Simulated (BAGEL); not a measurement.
# GeH3Br (SMILES [GeH3][Br]): HF/3-21G (density fitting with cc-pvqz-jkfit)

Aim: the vertical electron affinity of GeH3Br at HF/3-21G (density fitting with cc-pvqz-jkfit), from 2 runs. 

The results are computed with BAGEL 1.2.2.

16 further runs of the same task are left out: 6 that didn't finish, 10 set aside as unsound or not needed. Runs told in other sessions of the task aren't counted.

**What is known from experiment.**

The values concern the free molecule in the gas phase, which has $C_{3v}$ symmetry and therefore three $a_1$ and three doubly degenerate $e$ fundamentals. A reference work on vibrational spectroscopy gives all six. The Ge–H stretches are at $2116\ \mathrm{cm^{-1}}$ ($\nu_1$, $a_1$) and $2127.0\ \mathrm{cm^{-1}}$ ($\nu_4$, $e$) [1]. The GeH$_3$ deformations follow at $833\ \mathrm{cm^{-1}}$ ($\nu_2$, $a_1$) and $871.4\ \mathrm{cm^{-1}}$ ($\nu_5$, $e$), and the GeH$_3$ rock at $578.1\ \mathrm{cm^{-1}}$ ($\nu_6$, $e$) [1]. The Ge–Br stretch is the lowest, at $305\ \mathrm{cm^{-1}}$ ($\nu_3$, $a_1$) [1]. These are observed fundamentals, not harmonic wavenumbers. The difference matters most for the two Ge–H stretches, where anharmonicity places the fundamental below the harmonic value by some tens of $\mathrm{cm^{-1}}$, more than the separation between the two modes.

For the Ge–Br bond length, one reference work gives $2.297\ \mathrm{Å}$ [2], and another gives $2.299\ \mathrm{Å}$, from microwave and infrared spectroscopy [3]. The two compiled values differ by only $0.002\ \mathrm{Å}$. They serve to check a calculated bond length to about a hundredth of an ångström, but not to decide between methods whose results differ by a few thousandths.

Sources

[1] a printed reference work, on vibrational frequencies of small polyatomic molecules
[2] a printed reference work, on bond lengths, covalent radii and electronegativity differences
[3] a printed reference work, on gas-phase molecular structures, bond lengths and angles

This is context; the session makes no direct comparison.

**1. Starting point**

The species is GeH3Br (5 atoms), meant as a singlet with charge 0. SMILES: `[GeH3][Br]`. The shape is that of a PBE0-D4/def2-TZVP optimisation.

Bond lengths: Ge1–Br2 2.309 Å, Ge1–H3 1.532 Å, Ge1–H4 1.532 Å, Ge1–H5 1.532 Å. Angles: Br2–Ge1–H3 107.2°, Br2–Ge1–H4 107.2°, Br2–Ge1–H5 107.2°, H3–Ge1–H4 111.7°, H3–Ge1–H5 111.7°, H4–Ge1–H5 111.7°.

**2. The energy at HF/3-21G (density fitting with cc-pvqz-jkfit)**

Contents of hf.json:

```json
{ "bagel" : [

{
  "title" : "molecule",
  "basis" : "3-21g",
  "df_basis" : "cc-pvqz-jkfit",
  "angstrom" : "true",
  "geometry" : [
    { "atom" : "Ge", "xyz" : [    0.139040,    0.013690,   -0.129150 ] },
    { "atom" : "Br", "xyz" : [   -1.548450,   -0.152490,    1.438270 ] },
    { "atom" : "H", "xyz" : [    0.128210,    1.452190,   -0.655100 ] },
    { "atom" : "H", "xyz" : [   -0.172230,   -0.995930,   -1.238090 ] },
    { "atom" : "H", "xyz" : [    1.453450,   -0.317450,    0.584070 ] }
  ]
},
{
  "title" : "hf"
},
{
  "title" : "print",
  "file" : "orbitals.molden",
  "orbitals" : "true"
}

]}
```

On the command line:

```bash
$ BAGEL_NUM_THREADS=1 BAGEL hf.json > hf.out
```

What it wrote:

```text
* using 1 threads per process

  ===============================================================
  ===============================================================

  *** Geometry ***

  { "atom" : "Ge", "xyz" : [      0.262748,      0.025870,     -0.244058 ] },
  { "atom" : "Br", "xyz" : [     -2.926146,     -0.288164,      2.717936 ] },
  { "atom" : "H", "xyz" : [      0.242282,      2.744241,     -1.237960 ] },
  { "atom" : "H", "xyz" : [     -0.325468,     -1.882035,     -2.339651 ] },
  { "atom" : "H", "xyz" : [      2.746622,     -0.599894,      1.103732 ] },

  Number of auxiliary basis functions:      589

  Since a DF basis is specified, we compute 2- and 3-index integrals:
    o Being stored without compression. Storage requirement is 0.012 GB

  Number of basis functions:       50
  Number of electrons      :       70

    * METHOD: MOLECULE                             0.29

  *** RHF ***

  === Nuclear Repulsion ===
   308.2397916128

      * DIIS with orbital gradients will be used.

  === RHF iteration (3-21g) ===
      0      -4627.10366806          0.00679998           0.09
      1      -4627.13515777          0.00190936           0.09
      2      -4627.13720336          0.00042415           0.09
      3      -4627.13732620          0.00004299           0.09
      4      -4627.13732848          0.00001525           0.09
      5      -4627.13732874          0.00000298           0.09
      6      -4627.13732875          0.00000032           0.08
      7      -4627.13732875          0.00000004           0.08
      8      -4627.13732875          0.00000001           0.09
    * SCF iteration converged.

    * Permanent dipole moment:
           (   -0.789788,    -0.077763,     0.733611) a.u.

    * METHOD: HF                                   0.96

    * METHOD: PRINT                                0.00

  ===============================================================
```

Run time: 1.4 s. Hardware: 1 thread of Arm Neoverse V2, shared host.

**3. The doublet anion, same level**

Contents of calc.json:

```json
{ "bagel": [

{
  "title": "molecule",
  "basis": "3-21g",
  "df_basis": "cc-pvqz-jkfit",
  "angstrom": "true",
  "geometry": [
    { "atom": "Ge", "xyz": [       0.139040,       0.013690,      -0.129150 ] },
    { "atom": "Br", "xyz": [      -1.548450,      -0.152490,       1.438270 ] },
    { "atom": "H", "xyz": [       0.128210,       1.452190,      -0.655100 ] },
    { "atom": "H", "xyz": [      -0.172230,      -0.995930,      -1.238090 ] },
    { "atom": "H", "xyz": [       1.453450,      -0.317450,       0.584070 ] }
  ]
},

{ "title": "uhf", "charge": -1, "nopen": 1 },

{ "title": "print", "file": "orbitals.molden", "orbitals": "true" }

]}
```

On the command line:

```bash
$ BAGEL_NUM_THREADS=1 BAGEL calc.json > calc.out
```

What it wrote:

```text
* using 1 threads per process

  ===============================================================
  ===============================================================

  *** Geometry ***

  { "atom" : "Ge", "xyz" : [      0.262748,      0.025870,     -0.244058 ] },
  { "atom" : "Br", "xyz" : [     -2.926146,     -0.288164,      2.717936 ] },
  { "atom" : "H", "xyz" : [      0.242282,      2.744241,     -1.237960 ] },
  { "atom" : "H", "xyz" : [     -0.325468,     -1.882035,     -2.339651 ] },
  { "atom" : "H", "xyz" : [      2.746622,     -0.599894,      1.103732 ] },

  Number of auxiliary basis functions:      589

  Since a DF basis is specified, we compute 2- and 3-index integrals:
    o Being stored without compression. Storage requirement is 0.012 GB

  Number of basis functions:       50
  Number of electrons      :       70

    * METHOD: MOLECULE                             0.26

  *** Open-shell HF ***

  === Nuclear Repulsion ===
   308.2397916128

      * DIIS with orbital gradients will be used.

  === UHF iteration (3-21g) ===
      0      -4627.01798182          0.01157299           0.15
      1      -4627.04663301          0.00292359           0.16
      2      -4627.04906701          0.00069583           0.15
      3      -4627.04954130          0.00030415           0.16
      4      -4627.04978618          0.00014275           0.15
      5      -4627.04993534          0.00002369           0.16
      6      -4627.04993787          0.00000742           0.15
      7      -4627.04993802          0.00000125           0.16
      8      -4627.04993804          0.00000034           0.15
      9      -4627.04993804          0.00000011           0.16
     10      -4627.04993804          0.00000009           0.16
     11      -4627.04993804          0.00000004           0.15
     12      -4627.04993804          0.00000001           0.16
    * SCF iteration converged.

    * S^2 (UHF) is 0.7618

    * Permanent dipole moment:
           (    0.405901,     0.039991,    -0.377002) a.u.

    * METHOD: UHF                                  2.18

    * METHOD: PRINT                                0.00

  ===============================================================
```

Run time: 2.6 s. Hardware: 1 thread of Arm Neoverse V2, shared host.

**4. Summary of results**

Level: HF/3-21G (density fitting with cc-pvqz-jkfit).

| quantity | value |
| --- | --- |
| singlet GeH3Br: total energy | -4627.13733 Eh |
| singlet GeH3Br: dipole moment | 2.75 D |
| singlet GeH3Br: HOMO energy | -10.91 eV |
| singlet GeH3Br: LUMO energy | 2.75 eV |
| singlet GeH3Br: HOMO–LUMO gap | 13.66 eV |
| doublet anion: total energy | -4627.04994 Eh |
| doublet anion: ⟨S²⟩ | 0.762 |
| vertical electron affinity (to the doublet anion) | -2.378 eV |

What this shows: The anion lies 2.38 eV (229 kJ/mol) above the neutral: the electron isn't bound at this level, and such a value depends on the basis. Without diffuse functions anions come out too high. Hartree–Fock misses the correlation that binds many anions.
